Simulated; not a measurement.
**CH6Si: ladder of basis sets in Python**

How does the energy of CH6Si converge with the basis? The task is a ladder of basis sets, for CH6Si. SMILES: C[SiH3].

Computed with the Python package of the program. The levels of theory stand in the script.

**What is known from experiment.**

Methylsilane is a symmetric rotor whose threefold axis runs along the C–Si bond. A compilation of rotational spectroscopy gives the rotational constant B, perpendicular to that axis, as 10968.96 MHz [5]. The compiled C–Si bond length is 1.867 Å [4], and the compiled electric dipole moment of the gas-phase molecule is 0.735 D [1].

The gas-phase heat of formation from the elements is listed as −8.0 kcal/mol, a compiled experimental value [3]. For breaking one Si–H bond to give CH₃SiH₂ and H, a reference work lists an enthalpy of 374.9 kJ/mol at 298 K [6]; this is an older value, and later work puts it higher. Zero-point energy, only partly offset by thermal terms, places this enthalpy roughly 20 kJ/mol below the static bond energy.

Fragmentation on ionization was studied in the gas phase by electron impact with the retarding potential difference method. The compiled appearance energies are 11.45 ± 0.05 eV for CH₄Si⁺, formed with loss of H₂, 11.80 ± 0.05 eV for CH₅Si⁺, formed with loss of H, and 14.05 ± 0.05 eV for CH₃Si⁺, formed with loss of H₂ and H [2]. Among these three channels, loss of H₂ thus opens first, 0.35 eV below loss of a hydrogen atom. These energies are onsets of ion formation, not adiabatic reaction energies.

Sources

[1] a printed reference work, on gas-phase electric dipole moments of small molecules
[2] a printed reference work, on ionization and appearance potentials of silicon compounds
[3] a printed reference work, on calculated and experimental heats of formation of molecules
[4] a printed reference work, on pi bonding and geometry of small molecules
[5] a printed reference work, on rotational energy levels of symmetric rotor molecules
[6] a printed reference work, on bond dissociation energies of polyatomic molecules

This is context; the session makes no direct comparison.

## (1) The structure

Bond lengths: C1–Si2 1.813 Å, C1–H3 1.175 Å, C1–H4 1.087 Å, C1–H5 1.126 Å, Si2–H6 1.494 Å, Si2–H7 1.516 Å, Si2–H8 1.455 Å. Angles: C1–Si2–H6 111.9°, C1–Si2–H7 109.0°, C1–Si2–H8 110.0°, H6–Si2–H7 108.2°, H6–Si2–H8 110.2°, H7–Si2–H8 107.3°, Si2–C1–H3 111.0°, Si2–C1–H4 114.6°, Si2–C1–H5 112.4°, H3–C1–H4 110.6°, H3–C1–H5 102.0°, H4–C1–H5 105.4°.

The script holds or builds the structure itself.

## (2) Script

The input, run_basis.py:

```python
# -*- coding: utf-8 -*-
'''Basis-set convergence for CH6Si.'''

import logging
import sys

import dft as az

logging.basicConfig(stream=sys.stdout, format='%(levelname)s:%(name)s:%(message)s')
logger = logging.getLogger('dft_job')
logger.setLevel(logging.INFO)

geometry_ang = [
    ('C', [-0.1401, 0.1892, -0.9112]),
    ('Si', [0.1526, -0.2268, 0.8291]),
    ('H', [-1.2832, 0.1198, -1.1746]),
    ('H', [0.452, -0.3854, -1.6191]),
    ('H', [0.0869, 1.2679, -1.1388]),
    ('H', [-0.6212, 0.6576, 1.7513]),
    ('H', [1.6277, -0.0579, 1.136]),
    ('H', [-0.1827, -1.6214, 1.0714]),
]
molecule = az.Crystal.molecule()
for symbol, xyz in geometry_ang:
    molecule = molecule.atom(symbol, xyz)

calc = molecule.calculation().functional('b3lyp')

energies = {}
for basis in ['STO-3G', '6-31G', '6-31G*', 'def2-SVP', 'def2-SVPD', 'def2-TZVP', 'def2-TZVPP']:
    rep = calc.basis(gaussian=basis).run(threads=1, pin='off').report
    size = rep['n_frozen'] + rep['n_occupied'][0] + rep['n_virtual'][0]
    energies[basis] = (rep['reference_energy_ev'] / 27.211386246, rep['free_energy_ev'] / 27.211386246)
    logger.info(f'{basis:14s} {size:4d} orbitals  reference {energies[basis][0]:14.6f} Ha  total {energies[basis][1]:14.6f} Ha')

last = energies['def2-TZVPP'][1]
for basis, (_, total) in energies.items():
    logger.info(f'{basis:14s} lies {27.211386 * (total - last):9.4f} eV above def2-TZVPP')
```

## (3) The input behind the calls

The package turns the script's settings into the engine's input (first run):

```yaml
crystal:
  periodic: [false, false, false]
  atoms:
    - { symbol: C, position_ang: [-0.1401, 0.1892, -0.9112] }
    - { symbol: Si, position_ang: [0.1526, -0.2268, 0.8291] }
    - { symbol: H, position_ang: [-1.2832, 0.1198, -1.1746] }
    - { symbol: H, position_ang: [0.452, -0.3854, -1.6191] }
    - { symbol: H, position_ang: [0.0869, 1.2679, -1.1388] }
    - { symbol: H, position_ang: [-0.6212, 0.6576, 1.7513] }
    - { symbol: H, position_ang: [1.6277, -0.0579, 1.136] }
    - { symbol: H, position_ang: [-0.1827, -1.6214, 1.0714] }
basis:
  gaussian:
    orbitals: STO-3G
hamiltonian:
  xc: b3lyp
```

## (4) Launch

On the command line:

```console
python run_basis.py
```

Standard output:

```text
INFO:dft_job:STO-3G           20 orbitals  reference    -327.382979 Ha  total    -327.382979 Ha
INFO:dft_job:6-31G            34 orbitals  reference    -331.159977 Ha  total    -331.159977 Ha
INFO:dft_job:6-31G*           46 orbitals  reference    -331.203361 Ha  total    -331.203361 Ha
INFO:dft_job:def2-SVP         62 orbitals  reference    -331.101605 Ha  total    -331.101605 Ha
INFO:dft_job:def2-SVPD        92 orbitals  reference    -331.105747 Ha  total    -331.105747 Ha
INFO:dft_job:def2-TZVP       104 orbitals  reference    -331.253025 Ha  total    -331.253025 Ha
INFO:dft_job:def2-TZVPP      157 orbitals  reference    -331.254817 Ha  total    -331.254817 Ha
INFO:dft_job:STO-3G         lies  105.3581 eV above def2-TZVPP
INFO:dft_job:6-31G          lies    2.5807 eV above def2-TZVPP
INFO:dft_job:6-31G*         lies    1.4002 eV above def2-TZVPP
INFO:dft_job:def2-SVP       lies    4.1691 eV above def2-TZVPP
INFO:dft_job:def2-SVPD      lies    4.0564 eV above def2-TZVPP
INFO:dft_job:def2-TZVP      lies    0.0487 eV above def2-TZVPP
INFO:dft_job:def2-TZVPP     lies    0.0000 eV above def2-TZVPP
```

Run time: 8.1 s. Hardware: 1 thread of Intel Xeon at 2.60GHz (Ice Lake), shared host; peak memory 0.3 GiB.

## (5) Inputs of later runs

The engine's inputs for some of the other runs:

Run 4, against run 1:

```diff
@@ -14 +14 @@
-    orbitals: STO-3G
+    orbitals: def2-SVP
```

Run 5, against run 1:

```diff
@@ -14 +14 @@
-    orbitals: STO-3G
+    orbitals: def2-SVPD
```

Run 6, against run 1:

```diff
@@ -14 +14 @@
-    orbitals: STO-3G
+    orbitals: def2-TZVP
```

## (6) What each run gave

One row for each of the 7 runs:

| run | basis | energy (eV) | SCF cycles | CPU time (s) |
| --- | --- | --- | --- | --- |
| 1 | STO-3G | -8908.5447 | 11 | 0.44 |
| 2 | 6-31G | -9011.3220 | 13 | 0.66 |
| 3 | 6-31G* | -9012.5026 | 13 | 0.78 |
| 4 | def2-SVP | -9009.7337 | 13 | 0.94 |
| 5 | def2-SVPD | -9009.8464 | 13 | 1.5 |
| 6 | def2-TZVP | -9013.8540 | 13 | 1.3 |
| 7 | def2-TZVPP | -9013.9028 | 13 | 2 |

## (7) What came out

```
                           quantity                                                value
                      runs compared                                                    7
change of the total from set to set  -102.777, -1.181, +2.769, -0.113, -4.008, -0.049 eV
```

Against STO-3G: 6-31G -3777.0 mHa, 6-31G* -3820.4 mHa, def2-SVP -3718.6 mHa, def2-SVPD -3722.8 mHa, def2-TZVP -3870.0 mHa and def2-TZVPP -3871.8 mHa. The last step alone is -1.79 mHa (these two sets differ little on atoms other than hydrogen). Caveats:
- The drop along the ladder measures the basis error, and is no property of the molecule.
- The geometry is a force-field or estimated start, not a minimum of this method, and the last set is no limit. Much of the fall in a total is atomic energy, which cancels in bond and reaction energies.
- b3lyp holds the VWN-RPA fit, as in Gaussian; the form of ORCA and Turbomole is b3lyp5.
- Totals across families of basis sets mostly measure their core functions.
